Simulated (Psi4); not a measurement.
# LiBr (SMILES [Li][Br]) at DSD-PBEP86/aug-cc-pVTZ (density fitting for correlation)

What is the energy change on altering one bond length of LiBr at DSD-PBEP86/aug-cc-pVTZ (density fitting for correlation)? 

Program for the calculation: Psi4 1.11.

3 further runs of the same task are left out: 3 set aside as unsound or not needed.

**What is known from experiment.**

**Q: How long is the bond?**
A: The equilibrium Li–Br distance in the gas-phase molecule is $2.17$ Å, a compiled value [4]. The rotational constant of the $X\,^1\Sigma^+$ ground state, compiled from molecular spectroscopy, is $B_e = 0.5554\ \mathrm{cm^{-1}}$ [6]. The two agree if the lithium is $^7\mathrm{Li}$; with $^6\mathrm{Li}$ the constant would be about 15% larger at the same distance.

**Q: What is the vibrational frequency?**
A: The compiled harmonic constant of the ground state is $\omega_e = 563.2\ \mathrm{cm^{-1}}$ [6]. Another reference work gives $563\ \mathrm{cm^{-1}}$ as the fundamental [1]. That label is doubtful, because anharmonicity puts the fundamental several $\mathrm{cm^{-1}}$ below $\omega_e$. A calculated harmonic frequency is best set beside the first value.

**Q: How strong is the bond?**
A: Reference works give a dissociation energy $D_e$ of $423\ \mathrm{kJ/mol}$, to neutral atoms rather than ions [1], a diatomic bond strength of $418\ \mathrm{kJ/mol}$ [2], and an experimental bond energy of $101\ \mathrm{kcal/mol}$ [3]. In common units these span about $5\ \mathrm{kJ/mol}$, so they suit a general comparison better than a fine test.

**Q: How large is the dipole moment?**
A: Compiled gas-phase values are $7.23$ D [4], $7.27$ D [5] and $24.26 \times 10^{-30}\ \mathrm{C\,m}$ [1]. The last equals the second after conversion, and the whole spread is below 1%.

**Q: What is known of the field gradient at bromine?**
A: The $^{79}\mathrm{Br}$ quadrupole coupling has a magnitude of $37.2\ \mathrm{MHz}$ in a compilation from 1955 [7]. This is an old value, and it does not fix the sign of the gradient.

Sources

[1] a printed reference work, on ionic bonding in gas-phase alkali halide molecules
[2] a printed reference work, on melting points, boiling points and bond dissociation energies
[3] a printed reference work, on polar covalence and bond energies of gaseous halides
[4] a printed reference work, on thermodynamic properties and molecular dipole moments tables
[5] a printed reference work, on bond lengths and dipole moments of small molecules
[6] a printed reference work, on spectroscopic constants of diatomic molecules
[7] a printed reference work, on nuclear quadrupole coupling in diatomic halides

The runs below aren't set against these values.

## (1) The structure to begin with

The species is LiBr (2 atoms), meant as a singlet with charge 0. SMILES: `[Li][Br]`. The coordinates come from a PBE0-D4/def2-TZVP relaxation.

Bond lengths: Li1–Br2 2.172 Å.

## (2) A single-point energy at DSD-PBEP86/aug-cc-pVTZ (density fitting for correlation)

The input, run.py:

```python
import psi4

psi4.set_memory(1600000000)
psi4.set_num_threads(1)
psi4.core.set_output_file('run.log', False)

m = psi4.geometry("""
0 1
Li    -0.910300     0.277700    -0.476100
Br     0.939700    -0.337900     0.480100
symmetry c1
no_reorient
no_com
""")

psi4.set_options({
    'basis': 'aug-cc-pVTZ',
    'puream': True,
    'e_convergence': 1e-09,
    'd_convergence': 1e-08,
    'scf_type': 'pk',
    'dft_radial_points': 99,
    'dft_spherical_points': 590,
    'num_frozen_docc': 9,
})

e, wfn = psi4.energy('dsd-pbep86', molecule=m, return_wfn=True)
print(f'dsd-pbep86 energy: {e:.10f} Eh')
```

Started as:

```bash
$ python run.py
```

run.log:

```text
[...]
  Running in c1 symmetry.
[...]
  Nuclear repulsion =   25.586658977601275
[...]
  Multiplicity = 1
[...]
  Nalpha       = 19
  Nbeta        = 19
[...]
    Number of basis functions: 105
[...]
   @RKS iter   1: -2580.48209652202149   -1.72180e+00   1.07990e-02 ADIIS/DIIS
[...]
   @RKS iter   9: -2580.77585039808628   -4.41105e-11   4.36986e-09 DIIS
[...]
    Orbital Energies [Eh]
    ---------------------
    Doubly Occupied:
       1A   -487.436701     2A    -64.150072     3A    -57.657134
       4A    -57.657069     5A    -57.657069     6A     -9.359115
       7A     -7.039357     8A     -7.038581     9A     -7.038581
      10A     -2.909875    11A     -2.909497    12A     -2.909497
      13A     -2.908815    14A     -2.908815    15A     -2.332455
      16A     -0.836607    17A     -0.346347    18A     -0.318899
      19A     -0.318899
[...]
  @RKS Final Energy: -2580.77585039808628
   => Energetics <=
    Nuclear Repulsion Energy =             25.5866589776012745
    One-Electron Energy =               -3646.7686630355756279
    Two-Electron Energy =                1066.8102174852642747
    DFT Exchange-Correlation Energy =     -26.4040638253764044
    Empirical Dispersion Energy =           0.0000000000000000
    VV10 Nonlocal Energy =                  0.0000000000000000
    Total Energy =                      -2580.7758503980862770
[...]
 Multipole Moments:
 ------------------------------------------------------------------------------------
     Multipole            Electronic (a.u.)      Nuclear  (a.u.)        Total (a.u.)
 ------------------------------------------------------------------------------------
 L = 1.  Multiply by 2.5417464519 to convert [e a0] to [Debye]
 Dipole X            :        -59.4550999           56.9914943           -2.4636055
 Dipole Y            :         21.5942966          -20.7745152            0.8197814
 Dipole Z            :        -30.3282683           29.0549171           -1.2733511
 Magnitude           :                                                    2.8918535
[...]
```

On the terminal:

```text
dsd-pbep86 energy: -2580.9086126437 Eh
```

It took 38 s on 1 thread of Intel Xeon Platinum 8259CL at 2.50GHz (Skylake/Cascade Lake), shared host; peak memory 1.4 GiB.

## (3) The distorted shape at the same level

The input, input.inp:

```
memory 1600 mb

molecule {
  0 1
  Li    -3.46825026     1.10644598    -1.80319557
  Br     1.77577564    -0.63853846     0.90725751
  units bohr
  symmetry c1
}

set globals {
  basis aug-cc-pVTZ
  reference rks
  puream true
  e_convergence 1e-09
  d_convergence 1e-08
  scf_type pk
  dft_radial_points 99
  dft_spherical_points 590
  num_frozen_docc 9
}

energy_value, wavefunction = energy("dsd-pbep86", return_wfn=True)
print_variables()
```

Started as:

```bash
$ psi4 -i input.inp -o input.out -n 1
```

input.out:

```text
[...]
  Running in c1 symmetry.
[...]
  Nuclear repulsion =   17.057655932868133
[...]
  Multiplicity = 1
[...]
  Nalpha       = 19
  Nbeta        = 19
[...]
    Number of basis functions: 105
[...]
   @RKS iter   1: -2580.41124653933502   -1.71906e+00   1.07230e-02 ADIIS/DIIS
[...]
   @RKS iter  10: -2580.72244668370513   -9.09495e-12   3.14169e-09 DIIS
[...]
    Orbital Energies [Eh]
    ---------------------
    Doubly Occupied:
       1A   -487.399295     2A    -64.111913     3A    -57.619336
       4A    -57.618763     5A    -57.618763     6A     -9.320290
       7A     -7.001266     8A     -6.999119     9A     -6.999119
      10A     -2.871858    11A     -2.871097    12A     -2.871097
      13A     -2.868831    14A     -2.868830    15A     -2.429669
      16A     -0.784928    17A     -0.283289    18A     -0.272723
      19A     -0.272723
[...]
  @RKS Final Energy: -2580.72244668370513
   => Energetics <=
    Nuclear Repulsion Energy =             17.0576559328681334
    One-Electron Energy =               -3630.9176116789399202
    Two-Electron Energy =                1059.5229653927754043
    DFT Exchange-Correlation Energy =     -26.3854563304090739
    Empirical Dispersion Energy =           0.0000000000000000
    VV10 Nonlocal Energy =                  0.0000000000000000
    Total Energy =                      -2580.7224466837051295
[...]
 Multipole Moments:
 ------------------------------------------------------------------------------------
     Multipole            Electronic (a.u.)      Nuclear  (a.u.)        Total (a.u.)
 ------------------------------------------------------------------------------------
 L = 1.  Multiply by 2.5417464519 to convert [e a0] to [Debye]
 Dipole X            :          0.0000000            0.0000000            0.0000000
 Dipole Y            :         -0.0000000            0.0000000           -0.0000000
 Dipole Z            :         -5.5520326            0.6307218           -4.9213108
 Magnitude           :                                                    4.9213108
[...]
```

It took 38 s on 1 thread of Intel Xeon Platinum 8259CL at 2.50GHz (Skylake/Cascade Lake), shared host; peak memory 1.4 GiB.

## (4) Summary of results

Level: DSD-PBEP86/aug-cc-pVTZ (density fitting for correlation), 9 core orbitals frozen.

| quantity | value |
| --- | --- |
| first shape: total energy | -2580.90861 Eh |
| first shape: HOMO energy (SCF part's orbitals) | -8.68 eV |
| first shape: LUMO energy (SCF part's orbitals) | -0.73 eV |
| first shape: HOMO–LUMO gap (SCF part's orbitals) | 7.94 eV |
| distorted shape: total energy | -2580.85464 Eh |
| distorted shape: HOMO energy (SCF part's orbitals) | -7.42 eV |
| distorted shape: LUMO energy (SCF part's orbitals) | -1.65 eV |
| distorted shape: HOMO–LUMO gap (SCF part's orbitals) | 5.77 eV |
| energy change with the Li1–Br2 bond stretched from 2.172 to 3.257 Å | 1.469 eV |

With the Li1–Br2 bond stretched from 2.172 to 3.257 Å the energy rises by 1.47 eV (142 kJ/mol). The first shape isn't relaxed at this level, so the change isn't measured from a minimum.
